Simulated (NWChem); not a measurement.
**C2H7N (dimethylamine) at 5 levels**

Aim: a comparison of 5 runs (HF/3-21G, HF/def2-SVP, B3LYP/6-31G*, PBE0/def2-SVP, r2SCAN/def2-SVP) of C2H7N (dimethylamine). 

Program for the calculation: NWChem 7.3.0.

1 further run of the same task is left out (set aside as unsound or not needed).

**What is known from experiment.**

Dimethylamine, (CH₃)₂NH: gas-phase measurements

Q: What are the shape and polarity of the free molecule?
A: A reference work gives a C–N bond length of 1.455 Å and a C–N–C angle of 111.5° [4]. The compiled total dipole moment is 1.03 D [3].

Q: How high is the barrier to inversion at nitrogen?
A: Microwave spectroscopy gives 4.4 ± 1.1 kcal/mol [2]. The uncertainty is a quarter of the barrier, so the value tests a calculation only coarsely.

Q: What are the thermochemical values of the gas?
A: At 298.15 K the compiled enthalpy of formation from the elements is −4.41 kcal/mol, and the standard entropy is 65.24 cal/(mol K) [1].

Q: How strongly are the N–H hydrogen and an added proton bound?
A: The compiled N–H bond dissociation enthalpy is 382.8 ± 8.4 kJ/mol at 298 K [6]. This is an older value, and later work puts it about 13 kJ/mol higher. The compiled proton affinity, for protonation at nitrogen, is 922.6 kJ/mol [7]; it rests on an older scale, and the modern evaluated value is about 7 kJ/mol higher. Zero-point energy lowers both quantities relative to purely electronic energy differences, by roughly 30 to 40 kJ/mol.

Q: What is known of the dimer?
A: In photoionization of neutral clusters, the protonated monomer appears from the dimer at 8.1 eV [5]. This is an ion-yield threshold, not the ionization energy of the single molecule.

Sources

[1] a printed reference work, on physical properties and handling of methylamines
[2] a printed reference work, on pyramidal nitrogen inversion barriers and tunneling splittings
[3] a printed reference work, on electric dipole moments of carbon-containing molecules
[4] a printed reference work, on structures of covalent nitrogen compounds and metal amides
[5] a printed reference work, on photoionization of ammonia and alkylamine clusters
[6] a printed reference work, on bond dissociation energies of polyatomic molecules
[7] a printed reference work, on basicity and complexation of saturated heterocycles

This is context; the session makes no direct comparison.

## Step 1: The structure to begin with

C2H7N has 10 atoms, charge 0, and is taken as a singlet. SMILES: `CNC`. Geometry: relaxed at PBE0-D4/def2-TZVP.

Bond lengths: C1–N2 1.445 Å, N2–C3 1.445 Å, C1–H4 1.092 Å, C1–H5 1.094 Å, C1–H6 1.104 Å, N2–H7 1.011 Å, C3–H8 1.094 Å, C3–H9 1.092 Å, C3–H10 1.104 Å. Some angles: C1–N2–C3 112.8°, C1–N2–H7 109.8°, C3–N2–H7 109.8°, N2–C1–H4 110.0°, N2–C1–H5 109.4°, N2–C1–H6 114.0°, N2–C3–H8 109.4°, N2–C3–H9 110.0°, N2–C3–H10 114.0°, H4–C1–H5 107.5°.

## Step 2: Energy and forces at HF/3-21G (run 1)

The input, input.nw:

```
echo
start input
memory total 2200 mb
geometry units bohr noautosym nocenter noautoz
 C     -1.61892837     0.76968545    -1.41502692
 N     -0.86908504    -0.32956824     0.96848464
 C      1.78730297    -0.95223299     1.05541204
 H     -3.61051073     1.30485589    -1.34926445
 H     -1.39972014    -0.63268031    -2.91868200
 H     -0.50720249     2.44738430    -1.96323647
 H     -1.30221027     0.86341587     2.39730656
 H      2.18886977    -2.44681739    -0.31577324
 H      2.28165532    -1.67373043     2.92435118
 H      3.04945105     0.64949887     0.61642866
end
basis spherical bse
 * library 3-21G
end
scf
 thresh 1e-08
 maxiter 80
end
task scf gradient
```

The run is started by

```console
$ nwchem input.nw > input.out
```

Standard output:

```text
[...]
  functions       =    41
[...]
  wavefunction    = RHF
[...]
         Total SCF energy =   -133.492947898154
      One-electron energy =   -346.874281510552
      Two-electron energy =    128.861274385793
 Nuclear repulsion energy =     84.520059226605
        Time for solution =      0.7s
[...]
                         RHF ENERGY GRADIENTS
    atom               coordinates                        gradient
                 x          y          z           x          y          z
   1 C      -1.618928   0.769685  -1.415027    0.009672  -0.005788   0.023466
   2 N      -0.869085  -0.329568   0.968485    0.005419  -0.011431  -0.015438
   3 C       1.787303  -0.952233   1.055412   -0.023593   0.011011  -0.000742
   4 H      -3.610511   1.304856  -1.349264   -0.006014   0.001463   0.000213
   5 H      -1.399720  -0.632680  -2.918682    0.000673  -0.004700  -0.005025
   6 H      -0.507202   2.447384  -1.963236    0.003712   0.005541  -0.002420
   7 H      -1.302210   0.863416   2.397307    0.002725   0.006149   0.000539
   8 H       2.188870  -2.446817  -0.315773    0.001332  -0.005019  -0.004508
   9 H       2.281655  -1.673730   2.924351    0.001409  -0.002302   0.005640
  10 H       3.049451   0.649499   0.616429    0.004664   0.005075  -0.001724
[...]
```

It took 1.4 s on 1 thread of Intel Xeon 6975P-C (Granite Rapids), shared host; peak memory 0.097 GiB.

## Step 3: Energy and gradient at HF/def2-SVP (run 2)

The input, c2h7n.nw:

```
START c2h7n
TITLE "C2H7N"
memory 2200 mb
charge 0

GEOMETRY units angstroms noautosym nocenter noautoz
 C       -0.856700       0.407300      -0.748800
 N       -0.459900      -0.174400       0.512500
 C        0.945800      -0.503900       0.558500
 H       -1.910600       0.690500      -0.714000
 H       -0.740700      -0.334800      -1.544500
 H       -0.268400       1.295100      -1.038900
 H       -0.689100       0.456900       1.268600
 H        1.158300      -1.294800      -0.167100
 H        1.207400      -0.885700       1.547500
 H        1.613700       0.343700       0.326200
END

BASIS spherical bse
 C library def2-SVP
 N library def2-SVP
 H library def2-SVP
END

SCF
 thresh 1e-08
 maxiter 80
END

TASK scf gradient
```

The run is started by

```console
$ nwchem c2h7n.nw > c2h7n.out
```

Standard output:

```text
[...]
  functions       =    77
[...]
  wavefunction    = RHF
[...]
         Total SCF energy =   -134.145498679591
      One-electron energy =   -347.784610667526
      Two-electron energy =    129.119046689011
 Nuclear repulsion energy =     84.520065298924
        Time for solution =      4.6s
[...]
                         RHF ENERGY GRADIENTS
    atom               coordinates                        gradient
                 x          y          z           x          y          z
   1 C      -1.618928   0.769685  -1.415027    0.001367   0.001164   0.000108
   2 N      -0.869085  -0.329568   0.968485   -0.002789  -0.008568  -0.002125
   3 C       1.787303  -0.952233   1.055412    0.000388   0.001640  -0.000690
   4 H      -3.610510   1.304856  -1.349264   -0.000884   0.000012   0.000408
   5 H      -1.399720  -0.632680  -2.918682    0.000561  -0.001368  -0.000546
   6 H      -0.507202   2.447384  -1.963236    0.001616   0.001655  -0.001121
   7 H      -1.302210   0.863416   2.397306   -0.001307   0.005023   0.005312
   8 H       2.188870  -2.446817  -0.315773   -0.000411  -0.000860  -0.001210
   9 H       2.281655  -1.673730   2.924351   -0.000201  -0.000347   0.000950
  10 H       3.049451   0.649499   0.616429    0.001659   0.001649  -0.001086
[...]
```

It took 6.6 s on 1 thread of Intel Xeon 6975P-C (Granite Rapids), shared host; peak memory 0.097 GiB.

Runs 3 to 4 aren't shown in full; the table further down has their settings and results.

## Step 4: Energy and forces at r2SCAN/def2-SVP (run 5)

The input, m1.nw:

```
start m1
title "C2H7N"
memory stack 880 mb heap 220 mb global 1100 mb
geometry noautosym nocenter noautoz
  C       -0.856700       0.407300      -0.748800
  N       -0.459900      -0.174400       0.512500
  C        0.945800      -0.503900       0.558500
  H       -1.910600       0.690500      -0.714000
  H       -0.740700      -0.334800      -1.544500
  H       -0.268400       1.295100      -1.038900
  H       -0.689100       0.456900       1.268600
  H        1.158300      -1.294800      -0.167100
  H        1.207400      -0.885700       1.547500
  H        1.613700       0.343700       0.326200
end
basis spherical bse
  * library def2-SVP
end
dft
  xc r2scan
  mult 1
  grid xfine
  convergence energy 1e-08
  maxiter 100
  mulliken
  noprint "final vectors analysis"
end
task dft gradient
```

The run is started by

```console
$ nwchem m1.nw > m1.out
```

Standard output:

```text
[...]
          Wavefunction type:  closed shell.
          No. of atoms     :    10
          No. of electrons :    26
[...]
          Charge           :     0
          Spin multiplicity:     1
[...]
          AO basis - number of functions:    77
[...]
              XC Information
              --------------
                      r^2SCAN Method XC Functional
               r^2SCAN metaGGA Exchange Functional  1.000
                     r^2SCAN Correlation Potential  1.000
[...]
 d= 0,ls=0.0,diis     1   -134.9444296119 -2.19D+02  7.77D-03  2.28D-01     3.7
[...]
 d= 0,ls=0.0,diis     8   -134.9712177429 -1.53D-09  1.59D-06  2.20D-08    28.1
         Total DFT energy =     -134.971217742869
      One electron energy =     -348.099717071545
           Coulomb energy =      148.896164532277
    Exchange-Corr. energy =      -20.287730502524
 Nuclear repulsion energy =       84.520065298924
[...]
      Total Density - Mulliken Population Analysis
     ---------------------------------------------
    Atom       Charge   Shell Charges
 -----------   ------   -------------------------------------------------------
    1 C    6     5.94   1.99  0.91  0.12  2.08  0.80  0.04
    2 N    7     7.35   1.99  1.01  0.50  2.43  1.40  0.03
    3 C    6     5.94   1.99  0.91  0.12  2.08  0.80  0.04
    4 H    1     0.97   0.75  0.19  0.02
    5 H    1     0.97   0.75  0.20  0.02
    6 H    1     1.00   0.75  0.22  0.02
    7 H    1     0.88   0.73  0.10  0.05
    8 H    1     0.97   0.75  0.20  0.02
    9 H    1     0.97   0.75  0.19  0.02
   10 H    1     1.00   0.75  0.22  0.02
[...]
  wavefunction    = closed shell
                         DFT ENERGY GRADIENTS
    atom               coordinates                        gradient
                 x          y          z           x          y          z
   1 C      -1.618928   0.769685  -1.415027   -0.001066   0.002402  -0.006031
   2 N      -0.869085  -0.329568   0.968485    0.000310   0.005070   0.003109
   3 C       1.787303  -0.952233   1.055412    0.006388  -0.001385  -0.000707
   4 H      -3.610510   1.304856  -1.349264    0.005944  -0.001749   0.000414
   5 H      -1.399720  -0.632680  -2.918682   -0.000523   0.003669   0.005026
   6 H      -0.507202   2.447384  -1.963236   -0.003227  -0.005757   0.002884
   7 H      -1.302210   0.863416   2.397306    0.001386  -0.004198  -0.004829
   8 H       2.188870  -2.446817  -0.315773   -0.001955   0.004411   0.004025
   9 H       2.281655  -1.673730   2.924351   -0.002043   0.002274  -0.005334
  10 H       3.049451   0.649499   0.616429   -0.005215  -0.004738   0.001444
[...]
```

Run time: 38 s. Hardware: 1 thread of Intel Xeon 6975P-C (Granite Rapids), shared host; peak memory 0.14 GiB.

## Step 5: Overview of the runs

| run | level | Cartesian functions | iteration cap | energy (Eh) | dipole moment (D) | HOMO energy (eV) | LUMO energy (eV) | wall time |
| --- | --- | --- | --- | --- | --- | --- | --- | --- |
| 1 | HF/3-21G | no | 80 | -133.492948 | 1.29 | -9.59 | 7.16 | 1.4 s |
| 2 | HF/def2-SVP | no | 80 | -134.145499 | 1.09 | -9.92 | 4.81 | 6.6 s |
| 3 | B3LYP/6-31G* (Cartesian functions) | yes | 100 | -135.162574 | 0.99 | -5.80 | 2.40 | 21 s |
| 4 | PBE0/def2-SVP | no | 100 | -134.896993 | 0.96 | -6.15 | 1.91 | 26 s |
| 5 | r2SCAN/def2-SVP | no | 100 | -134.971218 | 0.92 | – | – | 38 s |

## Step 6: What came out

```
                       quantity          value
            run 5: total energy  -134.97122 Eh
           run 5: dipole moment         0.92 D
run 5: largest force on an atom     0.370 eV/Å
```

In words: The dipole moment (its size) runs from 0.92 D (r2SCAN/def2-SVP) to 1.29 D (HF/3-21G). The two ends differ in method and basis. Over runs 1, 2, 3, 4 the HOMO–LUMO gap runs from 8.05 eV (PBE0/def2-SVP) to 16.75 eV (HF/3-21G). Totals of different functionals can't be ranked against each other. All runs together took 93 s, the longest 38 s.
